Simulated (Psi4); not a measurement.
**HI (hydrogen iodide): HF/def2-QZVPP (core potential, sweep point 6)**

What is the vertical electron affinity of HI (hydrogen iodide) at HF/def2-QZVPP (core potential, sweep point 6)? 

Program for the calculation: Psi4 1.11.

**Experimental background.**

Hydrogen iodide is a heteronuclear diatomic molecule, described here as a gas by values taken from reference works.

The equilibrium H–I distance from microwave spectroscopy is $1.6090$ Å [9]. Other compilations give $1.608$ Å for the vapour [8] and $1.61$ Å, the latter resting mainly on molecular spectroscopy [7].

Infrared spectroscopy of the vapour places the H–I stretch at $2230\ \mathrm{cm^{-1}}$ [8]. The harmonic stretching constant, from a compilation of 1950, is $2309.53\ \mathrm{cm^{-1}}$ [15]. These are different quantities: anharmonicity puts the observed transition about $80\ \mathrm{cm^{-1}}$ below the harmonic constant, and it is the latter that corresponds to a frequency obtained from the curvature of the potential at its minimum.

For dissociation into gaseous hydrogen and iodine atoms at $298$ K, compiled thermochemical data give $71.3\ \mathrm{kcal\,mol^{-1}}$ [1]. A bond enthalpy at the same temperature, compiled from spectroscopic or mass-spectrometric work, is $71.4 \pm 0.2\ \mathrm{kcal\,mol^{-1}}$ [2], and a further tabulated bond energy is $70.5\ \mathrm{kcal\,mol^{-1}}$ [3]. Relative to a static well depth computed without spin–orbit coupling, the dissociation enthalpy at $298$ K is lowered by roughly $7\ \mathrm{kcal\,mol^{-1}}$ through the spin–orbit stabilisation of the free iodine atom and by roughly $3\ \mathrm{kcal\,mol^{-1}}$ through zero-point motion, while thermal terms raise it by roughly $1\ \mathrm{kcal\,mol^{-1}}$.

The enthalpy of formation of the gas from the elements, with solid iodine as the reference state, is positive. Values at $298$ K are $25.94\ \mathrm{kJ\,mol^{-1}}$ [4] and $25.9\ \mathrm{kJ\,mol^{-1}}$ [5]; another compilation gives a standard value of $26.50 \pm 0.1\ \mathrm{kJ\,mol^{-1}}$ [6]. The difference of about $0.6\ \mathrm{kJ\,mol^{-1}}$ exceeds the uncertainty quoted with the last figure, which is the one to prefer; the two lower values are outdated.

The electric dipole moment is small, with listed magnitudes of $0.45$ D [10] and $0.44$ D [12]. A value in SI units, $1.47 \times 10^{-30}\ \mathrm{C\,m}$ [11], also corresponds to $0.44$ D.

The mean polarisability, expressed as a volume, is $5.45$ Å$^3$ in one compilation [11] and $5.40$ Å$^3$ in an older one [13]. Molar refraction gives $5.12$ Å$^3$ [14], an older value that is somewhat low.

In the deuterated molecule DI, the nuclear quadrupole coupling of $^{127}\mathrm{I}$ has an absolute value of $1823$ MHz [16].

Sources

[1] a printed reference work, on bond dissociation energies of gaseous molecules
[2] a printed reference work, on ionic radii and diatomic bond strengths tables
[3] a printed reference work, on bond properties of heteronuclear diatomic molecules
[4] a printed reference work, on standard thermodynamic data of elements and compounds
[5] a printed reference work, on standard enthalpies of formation of common compounds
[6] a printed reference work, on standard thermodynamic data of inorganic substances
[7] a printed reference work, on bond energies and bond lengths of simple molecules
[8] a printed reference work, on XH stretching frequencies of simple hydrides
[9] a printed reference work, on bond lengths and angles of gas-phase inorganic molecules
[10] a printed reference work, on molecular shape, bond polarity and dipole moments
[11] a printed reference work, on molecular dipole moments, polarizabilities and electron affinities
[12] a printed reference work, on bond lengths and dipole moments of small molecules
[13] a printed reference work, on heats of formation and intermolecular forces of molecules
[14] a printed reference work, on dipole moments and polarizabilities of small molecules
[15] a printed reference work, on vibrational spectra and constants of diatomic molecules
[16] a printed reference work, on nuclear quadrupole coupling in diatomic halides

This is context; the session makes no direct comparison.

## (1) The molecule

HI has 2 atoms, charge 0, and is taken as a singlet. SMILES: `I`. The shape is that of a PBE0-D4/def2-TZVP optimisation.

Bond lengths: I1–H2 1.610 Å.

## (2) The energy at HF/def2-QZVPP (core potential, sweep point 6)

calc.inp

```
memory 1.6 GB

molecule {
  0 1
  I     -0.683900     0.245800    -0.346200
  H      0.683900    -0.245800     0.346200
  symmetry c1
}

set {
  basis    def2-QZVPP
  puream   true
  scf_type pk
}

e_tot, wfn = energy("scf", return_wfn=True)
```

Started as:

```
psi4 calc.inp calc.out -n 1
```

calc.out, cut to the lines that bear on the results:

```text
[...]
    !!!  WARNING: ECP capability is in beta. Please check occupations closely.  !!!
[...]
  Running in c1 symmetry.
[...]
  Nuclear repulsion =    8.217251164594737
[...]
  Multiplicity = 1
[...]
  Nalpha       = 13
  Nbeta        = 13
[...]
    Number of basis functions: 112
[...]
   @RHF iter   1:  -296.94828536192153   -2.69615e+00   7.26920e-03 DIIS/ADIIS
[...]
   @RHF iter   8:  -297.24402699161232   -2.44925e-08   3.28137e-07 DIIS
[...]
    Orbital Energies [Eh]
    ---------------------
    Doubly Occupied:
       1A     -7.748269     2A     -5.602193     3A     -5.593550
       4A     -5.593550     5A     -2.298957     6A     -2.293588
       7A     -2.293588     8A     -2.284029     9A     -2.284029
      10A     -0.915169    11A     -0.531399    12A     -0.387222
      13A     -0.387222
[...]
  @RHF Final Energy:  -297.24402699161232
   => Energetics <=
    Nuclear Repulsion Energy =              8.2172511645947370
    One-Electron Energy =                -534.4969868959265114
    Two-Electron Energy =                 229.0357087397194675
    Total Energy =                       -297.2440269916123725
[...]
 Multipole Moments:
 ------------------------------------------------------------------------------------
     Multipole            Electronic (a.u.)      Nuclear  (a.u.)        Total (a.u.)
 ------------------------------------------------------------------------------------
 L = 1.  Multiply by 2.5417464519 to convert [e a0] to [Debye]
 Dipole X            :         -0.0000017           -0.0000000           -0.0000017
 Dipole Y            :         -0.0000002            0.0000000           -0.0000002
 Dipole Z            :         -2.2040456            2.4191337            0.2150881
 Magnitude           :                                                    0.2150881
[...]
```

It took 4.5 s on 1 thread of AMD EPYC 9R45 (Zen 5), shared host; peak memory 0.55 GiB.

## (3) The doublet anion at the same level

job.inp

```
memory 1600 mb

molecule m {
  -1 2
  I     -0.683900     0.245800    -0.346200
  H      0.683900    -0.245800     0.346200
  symmetry c1
}

set {
  reference uhf
  puream true
  scf_type pk
  maxiter 150
}

energy("hf/def2-QZVPP")
```

Started as:

```
psi4 -i job.inp -o job.out -n 1
```

job.out, cut to the lines that bear on the results:

```text
[...]
    !!!  WARNING: ECP capability is in beta. Please check occupations closely.  !!!
[...]
  Running in c1 symmetry.
[...]
  Nuclear repulsion =    8.217251164594737
[...]
  Multiplicity = 2
[...]
  Nalpha       = 14
  Nbeta        = 13
[...]
    Number of basis functions: 112
[...]
   @UHF iter   1:  -296.70524472803709   -2.45311e+00   8.47899e-03 DIIS/ADIIS
[...]
   @UHF iter  10:  -297.18340422907602   -1.45650e-07   7.78434e-07 DIIS
[...]
   @S^2 Observed:                7.628786105E-01
[...]
    Orbital Energies [Eh]
    ---------------------
    Alpha Occupied:
       1A     -7.505770     2A     -5.357613     3A     -5.351506
       4A     -5.351505     5A     -2.054959     6A     -2.049307
       7A     -2.049307     8A     -2.043599     9A     -2.043599
      10A     -0.688010    11A     -0.322605    12A     -0.166605
      13A     -0.166602    14A      0.042301
    Alpha Virtual:
      15A      0.343275    16A      0.357278    17A      0.376630
      18A      0.376631    19A      0.473663    20A      0.477893
      21A      0.477893    22A      0.488849    23A      0.488849
      24A      0.635107    25A      0.883523    26A      0.883524
[...]
  @UHF Final Energy:  -297.18340422907602
   => Energetics <=
    Nuclear Repulsion Energy =              8.2172511645947370
    One-Electron Energy =                -540.6664341801113096
    Two-Electron Energy =                 235.2657787864405634
    Total Energy =                       -297.1834042290760181
  UHF NO Occupations:
  HONO-2 :   12  A 1.9997822
  HONO-1 :   13  A 1.9940114
[...]
 Multipole Moments:
 ------------------------------------------------------------------------------------
     Multipole            Electronic (a.u.)      Nuclear  (a.u.)        Total (a.u.)
 ------------------------------------------------------------------------------------
 L = 1.  Multiply by 2.5417464519 to convert [e a0] to [Debye]
 Dipole X            :          0.0000185           -0.0000000            0.0000185
 Dipole Y            :          0.0000017            0.0000000            0.0000017
 Dipole Z            :         -2.9824832            2.4191337           -0.5633495
 Magnitude           :                                                    0.5633495
[...]
```

Run time: 5.4 s. Hardware: 1 thread of AMD EPYC 9R45 (Zen 5), shared host; peak memory 0.54 GiB.

## (4) What came out

At HF/def2-QZVPP (core potential, sweep point 6):

| quantity | value |
| --- | --- |
| singlet HI: total energy | -297.24403 Eh |
| singlet HI: dipole moment | 0.55 D |
| singlet HI: HOMO energy | -10.54 eV |
| singlet HI: LUMO energy | 2.08 eV |
| singlet HI: HOMO–LUMO gap | 12.61 eV |
| doublet anion: total energy | -297.18340 Eh |
| doublet anion: HOMO energy (highest over α and β) | 1.15 eV |
| doublet anion: LUMO energy (lowest over α and β) | 8.41 eV |
| doublet anion: ⟨S²⟩ | 0.763 |
| vertical electron affinity (to the doublet anion) | -1.650 eV |

**Reading.** The anion lies 1.65 eV (38 kcal/mol) above the neutral: the electron isn't bound at this level, and such a value depends on the basis. Without diffuse functions anions come out too high. Hartree–Fock misses the correlation that binds many anions. The HOMO (doublet anion) lies at positive energy, 1.15 eV: the electron is unbound at this level or held by a compact basis; values depend on the basis.
